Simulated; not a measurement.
# One shape, several levels: SiH3Br (SMILES [SiH3]Br)

Aim: a comparison of 6 runs (BHLYP/STO-3G, UPBE0/STO-3G, r2SCAN/STO-3G, wB97M-V/STO-3G, CCSDT(Q)/STO-3G, CCSD(T)/STO-3G) of SiH3Br. 

Program for the calculation: unnamed code.

56 further runs of the same task are left out: 6 that didn't finish, 50 set aside as unsound or not needed.

**What is known from experiment.**

All values here refer to gaseous SiH₃Br and are taken from reference compilations.

Microwave spectroscopy gives the Si–Br bond length. One compilation lists 2.210 Å [4]; another lists 2.209 Å [3], an old value that is labelled as an equilibrium length but is probably an effective one. An effective length includes zero-point motion and would normally exceed the minimum-energy distance by a few thousandths of an ångström, more than the difference between the two entries.

Four of the molecule's six fundamentals, all from vibrational spectroscopy, are given here. The two Si–H stretches nearly coincide, with the symmetric ν₁ (a₁) at 2200 cm⁻¹ and the degenerate ν₄ (e) at 2196 cm⁻¹ [2]. The symmetric SiH₃ deformation ν₂ (a₁) lies at 930 cm⁻¹, and the Si–Br stretch ν₃ (a₁) at 430 cm⁻¹ [2]. These are observed transitions, not harmonic frequencies. Anharmonicity matters most for the Si–H stretches, whose harmonic wavenumbers lie higher by roughly 80 cm⁻¹, far more than the separation of ν₁ and ν₄.

Gas-phase measurement of the electric dipole moment gives a total of 1.33 ± 0.03 D [1].

Photoelectron spectroscopy of the gas gives a Si 2p binding energy of 108.0 eV [5], quoted as one energy for the 2p level as a whole.

Sources

[1] a printed reference work, on gas-phase electric dipole moments of inorganic molecules
[2] a printed reference work, on vibrational frequencies of small polyatomic molecules
[3] a printed reference work, on microwave rotational spectra and molecular bond lengths
[4] a printed reference work, on gas-phase molecular structures of inorganic molecules
[5] a printed reference work, on core-level binding energies from photoelectron spectroscopy

This is context; the session makes no direct comparison.

## Step 1: Starting point

The species is SiH3Br (5 atoms), meant as a singlet with charge 0. SMILES: `[SiH3]Br`. The H3–Si1 distance was set to 2.961 Å, away from the relaxed value. At this shape a bond of the SMILES string is far longer than usual.

Bond lengths: Si1–Br2 2.219 Å, Si1–H4 1.481 Å, Si1–H5 1.481 Å. Angles: Br2–Si1–H4 108.4°, Br2–Si1–H5 108.4°, H4–Si1–H5 110.5°.

## Step 2: A single-point energy at BHLYP/STO-3G (run 1)

Contents of in.yaml:

```yaml
crystal:
  periodic: [false, false, false]
  atoms:
    - {symbol: Si, position_ang: [0.769681, 0.217365, -1.194254]}
    - {symbol: Br, position_ang: [2.770121, -0.543865, -0.607784]}
    - {symbol: H, position_ang: [-1.064550, -0.105170, 1.107850]}
    - {symbol: H, position_ang: [0.291551, -0.570085, -2.353304]}
    - {symbol: H, position_ang: [0.901591, 1.646825, -1.556644]}
basis:
  gaussian:
    orbitals: STO-3G
hamiltonian:
  xc: {name: BHLYP}
accuracy: high
total_charge: 0
```

On the command line:

```bash
$ dft run in.yaml --threads 1 --pin off --max-ram 3480MiB --events-out events.jsonl --progress --plain --runs-dir runs
```

Standard output:

```text
Warning: RAYON_NUM_THREADS=1 ignored (pool sized by the plan → 1); use --threads N
Functional definition: BHLYP
  name "BHLYP"
  parameter a = 0.5
  exchange = (1 - a)*b88_x + a*exact_x
  correlation = lyp_c
439 factors; integrals over basis functions are off by at most 9.1e-9 eV
mean field evaluation 1: about -77106.0346 eV, gradient 2.6e1 eV
mean field evaluation 2: about -77101.4961 eV, gradient 2.8e1 eV
mean field evaluation 4: about -77112.6124 eV, gradient 1.7e0 eV
mean field evaluation 8: about -77112.6111 eV, gradient 1.5e-1 eV
mean field evaluation 16: about -77112.6112 eV, gradient 1.8e-6 eV
mean field -77112.61123007 eV, -2833.8361938998 hartree, gradient 3.7e-8 eV, S^2 0.000000; 0 other end points of the search recorded, 0 dependent functions left out
reference -77112.61125016 eV, -2833.8361946381 hartree; 26, 26 occupied and 4, 4 virtual orbitals, 439 factors
Total energy: -77112.61125016 eV, -2833.8361946381 hartree
```

Run time: 1.6 s. Hardware: 1 thread of Arm Neoverse V1, shared host; peak memory 0.1 GiB.

## Step 3: The energy at UPBE0/STO-3G (run 2)

Contents of run.yaml:

```yaml
crystal:
  periodic: [false, false, false]
  atoms:
    - {symbol: Si, position_ang: [0.769681, 0.217365, -1.194254]}
    - {symbol: Br, position_ang: [2.770121, -0.543865, -0.607784]}
    - {symbol: H, position_ang: [-1.064550, -0.105170, 1.107850]}
    - {symbol: H, position_ang: [0.291551, -0.570085, -2.353304]}
    - {symbol: H, position_ang: [0.901591, 1.646825, -1.556644]}
basis:
  gaussian:
    orbitals: STO-3G
hamiltonian:
  xc: {name: PBE0}
accuracy: high
magnetization:
  spin_polarized: true
  initial_magnetization: 0
```

On the command line:

```bash
$ dft run run.yaml --threads 1 --pin off --max-ram 3480MiB --events-out events.jsonl --progress --plain --runs-dir runs
```

Standard output:

```text
Warning: RAYON_NUM_THREADS=1 ignored (pool sized by the plan → 1); use --threads N
Functional definition: PBE0
  name "PBE0"
  parameter a = 0.25
  parameter kappa = 0.804
  parameter beta = 0.06672455060314922
  exchange = (1 - a)*pbe_x(kappa = kappa, mu = beta*pi^2/3) + a*exact_x
  correlation = pbe_c(beta = beta)
439 factors; integrals over basis functions are off by at most 9.1e-9 eV
mean field evaluation 1: about -77093.5897 eV, gradient 2.0e1 eV
mean field evaluation 2: about -77086.9317 eV, gradient 2.3e1 eV
mean field evaluation 4: about -77100.1767 eV, gradient 6.7e0 eV
mean field evaluation 8: about -77100.8606 eV, gradient 1.2e-1 eV
mean field evaluation 16: about -77100.8253 eV, gradient 9.7e-6 eV
mean field evaluation 32: about -77101.9806 eV, gradient 9.8e-9 eV
mean field -77101.98056216 eV, -2833.4455240598 hartree, gradient 9.7e-9 eV, S^2 0.907045; 3 other end points of the search recorded, 0 dependent functions left out
reference -77101.98056367 eV, -2833.4455241154 hartree; 26, 26 occupied and 4, 4 virtual orbitals, 439 factors
Total energy: -77101.98056367 eV, -2833.4455241154 hartree
```

It took 7.2 s on 1 thread of Arm Neoverse V1, shared host; peak memory 0.15 GiB.

Run 3 isn't shown in full; the table further down has it.

## Step 4: The energy at wB97M-V/STO-3G (run 4)

Contents of molecule.yaml:

```yaml
crystal:
  periodic: [false, false, false]
  atoms:
    - symbol: Si
      position_ang: [0.769681, 0.217365, -1.194254]
    - symbol: Br
      position_ang: [2.770121, -0.543865, -0.607784]
    - symbol: H
      position_ang: [-1.064550, -0.105170, 1.107850]
    - symbol: H
      position_ang: [0.291551, -0.570085, -2.353304]
    - symbol: H
      position_ang: [0.901591, 1.646825, -1.556644]
basis:
  gaussian: {orbitals: STO-3G}
hamiltonian: {xc: {name: wB97M-V}}
accuracy: high
```

On the command line:

```bash
$ dft run molecule.yaml --threads 1 --pin off --max-ram 3480MiB --events-out events.jsonl --progress --plain --runs-dir runs
```

Standard output (excerpt; [...] marks lines left out):

```text
Warning: RAYON_NUM_THREADS=1 ignored (pool sized by the plan → 1); use --threads N
Functional definition: wB97M-V
  name "wB97M-V"
[...]
  gx(w, u) = 1 - cx + cx01*u + cx10*w
  gss(w, u) = css00 + css04*u^4 + css10*w + css20*w^2 + css43*w^4*u^3
  gos(w, u) = cos00 + cos10*w + (cos20 + cos21*u)*w^2 + (cos60 + cos61*u)*w^6
[...]
      + integral(e_c_pw_mod_opposite_spin*gos(b97_w_opposite, b97_u_opposite)) + vv10(b, c)
439 factors; integrals over basis functions are off by at most 9.1e-9 eV
147 factors; integrals over basis functions are off by at most 1.2e-9 eV
[...]
mean field -77112.83656340 eV, -2833.8444747471 hartree, gradient 7.8e-9 eV, S^2 0.000000; 0 other end points of the search recorded, 0 dependent functions left out
reference -77112.83656608 eV, -2833.8444748454 hartree; 26, 26 occupied and 4, 4 virtual orbitals, 439 factors
Total energy: -77112.83656608 eV, -2833.8444748454 hartree
```

It took 23 s on 1 thread of Arm Neoverse V1, shared host; peak memory 0.3 GiB.

Run 5 isn't shown in full; the table further down has it.

## Step 5: The energy at CCSD(T)/STO-3G (run 6)

Contents of job.yaml:

```yaml
crystal:
  periodic: [false, false, false]
  atoms:
    - {symbol: Si, position_ang: [0.769681, 0.217365, -1.194254]}
    - {symbol: Br, position_ang: [2.770121, -0.543865, -0.607784]}
    - {symbol: H, position_ang: [-1.064550, -0.105170, 1.107850]}
    - {symbol: H, position_ang: [0.291551, -0.570085, -2.353304]}
    - {symbol: H, position_ang: [0.901591, 1.646825, -1.556644]}
basis:
  gaussian: {orbitals: STO-3G}
correlation: {method: ccsd_t, frozen_orbitals: {Br: 9, H: 0, Si: 5}}
accuracy: high
scf: {omitted_lower_state_checks: [cluster_reference, increment]}
```

On the command line:

```bash
$ dft run job.yaml --threads 1 --pin off --max-ram 3480MiB --events-out events.jsonl --progress --plain --runs-dir runs
```

Standard output:

```text
Warning: RAYON_NUM_THREADS=1 ignored (pool sized by the plan → 1); use --threads N
[... 11 lines left out ...]
14 core orbitals not correlated: weight in the atoms' cores, before any rotation towards them, 1.000 or more for the frozen orbitals, at most 0.000 for the correlated occupied ones
[... 29 lines left out ...]
WARN: these amplitudes may be one of several solutions (largest doubles amplitude 0.64, level shift 8.24 eV)
Total energy: -77061.30658665 eV, -2831.9507830299 hartree
Checks for a lower state left out: cluster_reference, increment
```

Wall time 0.38 s (1 thread of Arm Neoverse V1, shared host).

## Step 6: All runs side by side

```csv
run,level,frozen core orbitals,energy (Eh),wall time
1,BHLYP/STO-3G,–,-2833.836195,1.6 s
2,UPBE0/STO-3G,–,-2833.445524,7.2 s
3,r2SCAN/STO-3G,–,-2833.821614,4.2 s
4,wB97M-V/STO-3G,–,-2833.844475,23 s
5,CCSDT(Q)/STO-3G,14,-2831.951015,1.5 s
6,CCSD(T)/STO-3G,14,-2831.950783,0.38 s
```

## Step 7: Summary of results

| quantity | value |
| --- | --- |
| run 6: total energy | -2831.95078 Eh |
| run 6: correlation energy (14 core orbitals frozen) | -193.6 mEh |
| run 6: (T) correction | -5.10 mEh |
| run 6: T1 diagnostic | 0.016 |

**Reading.** Totals of different functionals can't be ranked against each other. In runs 5, 6 the log says that unrestricted orbitals would lower the reference, so the values rest on an unstable closed-shell determinant (other closed-shell runs at this shape may share the fault). In runs 1, 2, 3, 4, 5, 6 the basis is minimal, so the values are rough. In runs 1, 3, 4, 6 a closed-shell determinant meets a far-stretched bond, which it describes badly. Spin contamination of the reference: run 2 ⟨S²⟩ = 0.91. Where it is this large, the reference is a mixture of spin states, and values that rest on it are in doubt. All runs together took 37 s, the longest 23 s.
